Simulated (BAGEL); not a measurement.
**A workflow on C2H2O2 (glyoxal)**

We compute a single-point energy (HF/6-31G), then the energy (CASSCF(4,4)/6-31G) of C2H2O2 (glyoxal). 

Program for the calculation: BAGEL 1.2.2.

7 further runs of the same task are left out: 3 that didn't finish, 4 set aside as unsound or not needed.

**Experimental background.**

The structural and thermochemical values given here for gaseous glyoxal are compiled in reference works.

Electron diffraction combined with ultraviolet spectroscopic data gives $r_g$ bond lengths of $1.526 \pm 0.003$ Å for C–C, $1.212 \pm 0.002$ Å for C=O and $1.132 \pm 0.008$ Å for C–H [1]. The accompanying angles are $121.2 \pm 0.2^\circ$ for C–C=O and $112.2 \pm 1.7^\circ$ for H–C–C [1].

Ultraviolet spectroscopy gives a C–H length $r_0$ of $1.109 \pm 0.008$ Å in the ground state $X\,^1A_g$ and $1.115 \pm 0.01$ Å in the excited state $A\,^1A_u$ [1]. The two states thus agree within their uncertainties. The ground-state $r_0$ is 0.023 Å shorter than $r_g$, and the different definitions probably account for much of this: $r_g$ is a thermal average of the internuclear distance, whereas $r_0$ is an effective length derived from ground-state rotational constants. Anharmonic stretching makes the C–H $r_g$ longer than the equilibrium distance by roughly 0.02 Å.

The standard enthalpy of formation of the gas from the elements is $-212$ kJ/mol [2]. A comparison with electronic energies requires thermal terms and the zero-point energy, which is roughly 90 kJ/mol for the molecule and is partly offset by that of the elements.

Sources

[1] a printed reference work, on structures of free polyatomic molecules
[2] a printed reference work, on standard thermodynamic properties of inorganic and organic substances

The runs below aren't set against these values.

### 1 The structure to begin with

The species is C2H2O2 (6 atoms), meant as a singlet with charge 0. As SMILES, `O=CC=O`. The shape is that of a PBE0-D4/def2-TZVP optimisation. This is one conformer, not always the lowest.

Bond lengths: O1–C2 1.197 Å, C2–C3 1.519 Å, C3–O4 1.197 Å, C2–H5 1.108 Å, C3–H6 1.108 Å. Angles: O1–C2–C3 121.5°, C2–C3–O4 121.5°, O1–C2–H5 123.7°, C3–C2–H5 114.8°, C2–C3–H6 114.8°, O4–C3–H6 123.7°.

### 2 The energy at HF/6-31G (density fitting with svp-jkfit) (run 1)

The input, job.json:

```json
{ "bagel" : [

{
  "title" : "molecule",
  "basis" : "6-31g",
  "df_basis" : "svp-jkfit",
  "angstrom" : "true",
  "geometry" : [
    { "atom" : "O", "xyz" : [       1.138970,      -0.294510,      -1.255700 ] },
    { "atom" : "C", "xyz" : [       0.523200,       0.330160,      -0.440590 ] },
    { "atom" : "C", "xyz" : [      -0.523400,      -0.330110,       0.440390 ] },
    { "atom" : "O", "xyz" : [      -1.136970,       0.293940,       1.257630 ] },
    { "atom" : "H", "xyz" : [       0.661710,       1.415330,      -0.264310 ] },
    { "atom" : "H", "xyz" : [      -0.663500,      -1.414820,       0.262570 ] }
  ]
},

{ "title" : "hf" },

{ "title" : "print", "file" : "orbitals.molden", "orbitals" : "true" }

]}
```

On the command line:

```
$ BAGEL_NUM_THREADS=1 BAGEL job.json > job.out
```

Log:

```text
* using 1 threads per process

  ===============================================================
  ===============================================================

  *** Geometry ***

  { "atom" : "O", "xyz" : [      2.152341,     -0.556543,     -2.372929 ] },
  { "atom" : "C", "xyz" : [      0.988705,      0.623912,     -0.832594 ] },
  { "atom" : "C", "xyz" : [     -0.989083,     -0.623817,      0.832216 ] },
  { "atom" : "O", "xyz" : [     -2.148562,      0.555466,      2.376576 ] },
  { "atom" : "H", "xyz" : [      1.250451,      2.674586,     -0.499474 ] },
  { "atom" : "H", "xyz" : [     -1.253833,     -2.673622,      0.496185 ] },

  Number of auxiliary basis functions:      340

  Since a DF basis is specified, we compute 2- and 3-index integrals:
    o Being stored without compression. Storage requirement is 0.004 GB

  Number of basis functions:       40
  Number of electrons      :       30

    * METHOD: MOLECULE                             0.08

  *** RHF ***

  === Nuclear Repulsion ===
   102.3579297685

      * DIIS with orbital gradients will be used.

  === RHF iteration (6-31g) ===
      0       -226.17628609          0.04521228           0.01
      1       -226.25891851          0.04172592           0.01
      2       -226.47070532          0.00290660           0.01
      3       -226.47359937          0.00100754           0.01
      4       -226.47400424          0.00042594           0.01
      5       -226.47409464          0.00007086           0.01
      6       -226.47409631          0.00001612           0.01
      7       -226.47409640          0.00000425           0.01
      8       -226.47409640          0.00000118           0.01
      9       -226.47409640          0.00000032           0.01
     10       -226.47409640          0.00000006           0.01
     11       -226.47409640          0.00000003           0.01
     12       -226.47409640          0.00000001           0.01
     13       -226.47409640          0.00000001           0.01
    * SCF iteration converged.

    * Permanent dipole moment:
           (    0.002013,    -0.000564,     0.001945) a.u.

    * METHOD: HF                                   0.20

    * METHOD: PRINT                                0.00

  ===============================================================
```

Wall time 0.42 s (1 thread of Arm Neoverse V1, shared host); peak memory 0.14 GiB.

### 3 The energy at CASSCF(4,4)/6-31G (density fitting with svp-jkfit) (run 2)

The input, input.json:

```json
{ "bagel" : [

{
  "title" : "molecule",
  "basis" : "6-31g",
  "df_basis" : "svp-jkfit",
  "angstrom" : true,
  "geometry" : [
    { "atom" : "O", "xyz" : [    1.138970,   -0.294510,   -1.255700 ] },
    { "atom" : "C", "xyz" : [    0.523200,    0.330160,   -0.440590 ] },
    { "atom" : "C", "xyz" : [   -0.523400,   -0.330110,    0.440390 ] },
    { "atom" : "O", "xyz" : [   -1.136970,    0.293940,    1.257630 ] },
    { "atom" : "H", "xyz" : [    0.661710,    1.415330,   -0.264310 ] },
    { "atom" : "H", "xyz" : [   -0.663500,   -1.414820,    0.262570 ] }
  ]
},
{
  "title" : "hf",
  "charge" : 0
},
{
  "title" : "casscf",
  "nstate" : 1,
  "nact" : 4,
  "nclosed" : 13,
  "charge" : 0,
  "active" : [12, 13, 16, 17],
  "maxiter" : 200,
  "natocc" : true
},
{
  "title" : "print",
  "file" : "orbitals.molden",
  "orbitals" : true
}

]}
```

On the command line:

```
$ BAGEL_NUM_THREADS=1 BAGEL input.json > input.out
```

Log:

```text
* using 1 threads per process

  ===============================================================
  ===============================================================

  *** Geometry ***

  { "atom" : "O", "xyz" : [      2.152341,     -0.556543,     -2.372929 ] },
  { "atom" : "C", "xyz" : [      0.988705,      0.623912,     -0.832594 ] },
  { "atom" : "C", "xyz" : [     -0.989083,     -0.623817,      0.832216 ] },
  { "atom" : "O", "xyz" : [     -2.148562,      0.555466,      2.376576 ] },
  { "atom" : "H", "xyz" : [      1.250451,      2.674586,     -0.499474 ] },
  { "atom" : "H", "xyz" : [     -1.253833,     -2.673622,      0.496185 ] },

  Number of auxiliary basis functions:      340

  Since a DF basis is specified, we compute 2- and 3-index integrals:
    o Being stored without compression. Storage requirement is 0.004 GB

  Number of basis functions:       40
  Number of electrons      :       30

    * METHOD: MOLECULE                             0.08

  *** RHF ***

  === Nuclear Repulsion ===
   102.3579297685

      * DIIS with orbital gradients will be used.

  === RHF iteration (6-31g) ===
      0       -226.17628609          0.04521228           0.01
      1       -226.25891851          0.04172592           0.01
      2       -226.47070532          0.00290660           0.01
      3       -226.47359937          0.00100754           0.01
      4       -226.47400424          0.00042594           0.01
      5       -226.47409464          0.00007086           0.01
      6       -226.47409631          0.00001612           0.01
      7       -226.47409640          0.00000425           0.01
      8       -226.47409640          0.00000118           0.01
      9       -226.47409640          0.00000032           0.01
     10       -226.47409640          0.00000006           0.01
     11       -226.47409640          0.00000003           0.01
     12       -226.47409640          0.00000001           0.01
     13       -226.47409640          0.00000001           0.01
    * SCF iteration converged.

    * Permanent dipole moment:
           (    0.002013,    -0.000564,     0.001945) a.u.

    * METHOD: HF                                   0.21

  ---------------------------
      CASSCF calculation
  ---------------------------

    ==== Active orbitals : =====
         Orbital 12
         Orbital 13
         Orbital 16
         Orbital 17
    ============================

    * nstate   :      1
    * nclosed  :     13
    * nact     :      4
    * nvirt    :     23
  === CASSCF iteration (6-31g) ===

    * Using the second-order algorithm

      0  0      -226.53118864     8.05e-03      0.01

      1  0      -226.55370425     1.15e-03      0.05

      2  0      -226.55380625     3.94e-04      0.06

      3  0      -226.55381266     1.45e-04      0.05

      4  0      -226.55381351     5.29e-05      0.05

      5  0      -226.55381362     1.93e-05      0.05

      6  0      -226.55381363     7.02e-06      0.05

      7  0      -226.55381364     2.56e-06      0.05

      8  0      -226.55381364     9.31e-07      0.05

      9  0      -226.55381364     3.39e-07      0.05

     10  0      -226.55381364     1.23e-07      0.05

     11  0      -226.55381364     4.50e-08      0.05

     12  0      -226.55381364     1.64e-08      0.05

     13  0      -226.55381364     5.96e-09      0.04

    * Second-order optimization converged. *

     guess   0:   closed 11..                 open ....

  === FCI iteration ===

      0  0      -226.47077560     4.39e-02      0.00
      1  0      -226.54931913     1.33e-02      0.00
      2  0      -226.55363483     2.61e-03      0.00
      3  0      -226.55380404     4.49e-04      0.00
      4  0      -226.55381127     2.40e-04      0.00
      5  0      -226.55381326     9.07e-05      0.00
      6  0      -226.55381363     7.26e-06      0.00
      7  0      -226.55381364     5.21e-07      0.00
      8  0      -226.55381364     1.07e-07      0.00
      9  0      -226.55381364     6.06e-09      0.00
     10  0      -226.55381364     3.60e-10      0.00
     11  0 *    -226.55381364     5.22e-11      0.00

     * ci vector, state   0, <S^2> = 0.0000
       22..    -0.9517260982
       2.2.     0.1631432531
       .22.     0.1085245976
       abba    -0.1070682351
       baab    -0.1070682351
       abab    -0.0959580868
       baba    -0.0959580868
       2..2     0.0790760515
       .2.2     0.0766162300

    * METHOD: CASSCF                               0.71

    * METHOD: PRINT                                0.00

  ===============================================================
```

Wall time 1.1 s (1 thread of Arm Neoverse V1, shared host); peak memory 0.14 GiB.

### 4 Results

```
                              quantity          value
         run 1, HF/6-31G: total energy  -226.47410 Eh
        run 1, HF/6-31G: dipole moment         0.01 D
          run 1, HF/6-31G: HOMO energy      -11.87 eV
          run 1, HF/6-31G: LUMO energy        1.12 eV
        run 1, HF/6-31G: HOMO–LUMO gap       12.98 eV
run 2, CASSCF(4,4)/6-31G: total energy  -226.55381 Eh
```
